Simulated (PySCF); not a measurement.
**SiH4 (SMILES [H][Si]([H])([H])[H]) at MP2/STO-3G**

What is the vertical ionisation energy of SiH4 at MP2/STO-3G? The job is set up through a Python script.

The calculation is run with PySCF 2.14.0.

13 further runs of the same task are left out: 1 that didn't finish, 12 set aside as unsound or not needed.

**What is known from experiment.**

All values here are for the gas-phase molecule and come from reference works, so they suit general comparison rather than fine tests. The Si–H bond length is given as 1.480 ± 0.005 Å [3], with 1.479 Å [1] and 1.481 Å [2] beside it.

The vibrational fundamentals include the symmetric stretch ν₁ (a₁) at 2187.0 cm⁻¹, the antisymmetric stretch ν₃ (t₂) at 2190.6 cm⁻¹ and the bend ν₄ (t₂) at 914.2 cm⁻¹ [7]. Anharmonicity puts the observed stretches roughly 80 cm⁻¹ below harmonic frequencies, far more than the gap between the two.

The standard enthalpy of formation of the gas is 34.3 kJ/mol [4]; another compilation gives 8.2 kcal/mol at 298.15 K [6], which is the same value within rounding. Relative to a static reaction energy from solid silicon and H₂, zero-point motion raises the enthalpy by about 20 kJ/mol, and thermal terms at room temperature lower it by about 10 kJ/mol.

The first ionisation energy is 11.00 ± 0.02 eV [10]. This corresponds to the adiabatic threshold; vertical ionisation lies more than 1 eV higher, because the cation distorts strongly from the tetrahedral shape.

For the Si 2p core level, Rydberg series limits in soft X-ray absorption lie at 107.2 eV (2p₃/₂) and 107.8 eV (2p₁/₂) [9]. The difference of 0.6 eV is the spin-orbit splitting. Photoelectron spectroscopy gives a Si 2p binding energy of 107.1 eV [12], slightly below both limits.

Gas-kinetic measurements give Arrhenius activation energies for hydrogen abstraction. For attack by CF₃ they are 4.9 kcal/mol with SiH₄ and 6.0 kcal/mol with SiD₄; for CH₃ they are 6.9 and 8.2 kcal/mol [8]. Deuteration thus raises the activation energy by 1.1 and 1.3 kcal/mol, in the direction expected from the lower zero-point energy of the Si–D bond. These are fitted rate parameters, not classical barrier heights.

The remaining values are less secure. The bend ν₂ (e) is listed at 974.6 cm⁻¹ [7], a little above the usual value of about 970 cm⁻¹. Stretching frequencies of 2180 cm⁻¹ (symmetric) and 2183 cm⁻¹ (antisymmetric) [1] are old and several cm⁻¹ too low. A formation enthalpy of 30.54 kJ/mol [5] is likewise an older figure, below the now usual 34 kJ/mol. The average dipole polarizability of 5.44 × 10⁻²⁴ cm³ [11] is unusually high, the usual value being about 4.8 × 10⁻²⁴ cm³.

Sources

[1] a printed reference work, on XH stretching frequencies of simple hydrides
[2] a printed reference work, on equilibrium geometries of small hydride molecules
[3] a printed reference work, on bond lengths and angles of inorganic molecules
[4] a printed reference work, on standard thermodynamic data of inorganic substances
[5] a printed reference work, on standard thermochemical data of inorganic and organic substances
[6] a printed reference work, on standard thermochemical properties of inorganic compounds
[7] a printed reference work, on vibrational frequencies of small polyatomic molecules
[8] a printed reference work, on gas-phase hydrogen abstraction by radicals from silanes
[9] a printed reference work, on synchrotron absorption and photoionization spectroscopy of molecules
[10] a printed reference work, on ionisation energies of gas-phase atoms and small molecules
[11] a printed reference work, on average electric dipole polarizabilities of molecules
[12] a printed reference work, on core-level binding energies from photoelectron spectroscopy

The runs below aren't set against these values.

### Step 1. Starting point

SiH4 has 5 atoms, charge 0, and is taken as a singlet. As SMILES, `[H][Si]([H])([H])[H]`. Geometry: relaxed at GFN2-xTB.

Bond lengths: Si1–H2 1.461 Å, Si1–H3 1.461 Å, Si1–H4 1.461 Å, Si1–H5 1.461 Å. Angles: H2–Si1–H3 109.5°, H2–Si1–H4 109.5°, H2–Si1–H5 109.5°, H3–Si1–H4 109.5°, H3–Si1–H5 109.5°, H4–Si1–H5 109.5°.

### Step 2. A single-point energy at MP2/STO-3G

File run.py:

```python
from pyscf import gto, mp

molecule = gto.M(
    atom='''
Si       0.000060      -0.000040       0.000090
H        0.011300      -0.019430       1.460880
H        1.373450       0.011260      -0.497760
H       -0.696580       1.196700      -0.465720
H       -0.688230      -1.188490      -0.497490
''',
    basis='sto-3g',
    charge=0,
    verbose=3,
    max_memory=1860,
    spin=0,
)

calc0 = molecule.RHF()
calc0.conv_tol = 1e-10
calc0.kernel()
if not calc0.converged:
    calc0 = calc0.newton().run(calc0.mo_coeff, calc0.mo_occ)

pt = mp.MP2(calc0, frozen=5).run()
e_tot = pt.e_tot
print('Final energy', e_tot)
```

Launch:

```bash
$ OMP_NUM_THREADS=1 python run.py
```

Log:

```text
converged SCF energy = -287.913984027032
E(RMP2) = -287.959041652844  E_corr = -0.0450576258124587
E(SCS-RMP2) = -287.967681601808  E_corr = -0.053697574776309
Final energy -287.9590416528442
```

Wall time 0.72 s (1 thread of Arm Neoverse V1, shared host); peak memory 0.12 GiB.

### Step 3. The doublet cation at the same level

File input.py:

```python
from pyscf import gto, mp

mol = gto.Mole()
mol.atom = '''
Si   0.000060  -0.000040   0.000090
H    0.011300  -0.019430   1.460880
H    1.373450   0.011260  -0.497760
H   -0.696580   1.196700  -0.465720
H   -0.688230  -1.188490  -0.497490
'''
mol.charge = 1
mol.spin = 1
mol.max_memory = 1860
mol.verbose = 3
mol.basis = 'sto-3g'
mol.build()

calc0 = mol.UHF()
calc0.conv_tol = 1e-10
calc0.kernel()
if not calc0.converged:
    calc0 = calc0.newton().run(calc0.mo_coeff, calc0.mo_occ)

pt = mp.MP2(calc0, frozen=5).run()
etot = pt.e_tot
print('Final energy', etot)
```

Launch:

```bash
$ OMP_NUM_THREADS=1 python input.py
```

Log:

```text
converged SCF energy = -287.51525024709  <S^2> = 0.75887394  2S+1 = 2.0088543
E(UMP2) = -287.555088112758  E_corr = -0.0398378656675887
E(SCS-UMP2) = -287.562435811311  E_corr = -0.0471855642211263
Final energy -287.55508811275774
```

Wall time 0.78 s (1 thread of Arm Neoverse V1, shared host); peak memory 0.12 GiB.

### Step 4. Results

At MP2/STO-3G, 5 core orbitals frozen:

| quantity | value |
| --- | --- |
| singlet SiH4: total energy | -287.95904 Eh |
| singlet SiH4: dipole moment (Hartree–Fock density) | 0.00 D |
| singlet SiH4: HOMO energy (Hartree–Fock orbitals) | -11.59 eV |
| singlet SiH4: LUMO energy (Hartree–Fock orbitals) | 14.68 eV |
| singlet SiH4: HOMO–LUMO gap (Hartree–Fock orbitals) | 26.27 eV |
| singlet SiH4: correlation energy (5 core orbitals frozen) | -45.1 mEh |
| doublet cation: total energy | -287.55509 Eh |
| doublet cation: HOMO energy (Hartree–Fock orbitals) (highest over α and β) | -19.29 eV |
| doublet cation: LUMO energy (Hartree–Fock orbitals) (lowest over α and β) | -10.15 eV |
| doublet cation: correlation energy (5 core orbitals frozen) | -39.8 mEh |
| doublet cation: ⟨S²⟩ of the reference determinant | 0.759 |
| vertical ionisation energy (to the doublet cation) | 10.992 eV |

What this shows: Removing an electron at fixed nuclei costs 10.99 eV (253 kcal/mol). In a minimal basis such a difference can be off by several eV, whatever the method. Mulliken charges (doublet cation) of the mean-field density run from +0.00 on H5 to +0.77 on Si1; they depend strongly on the basis.
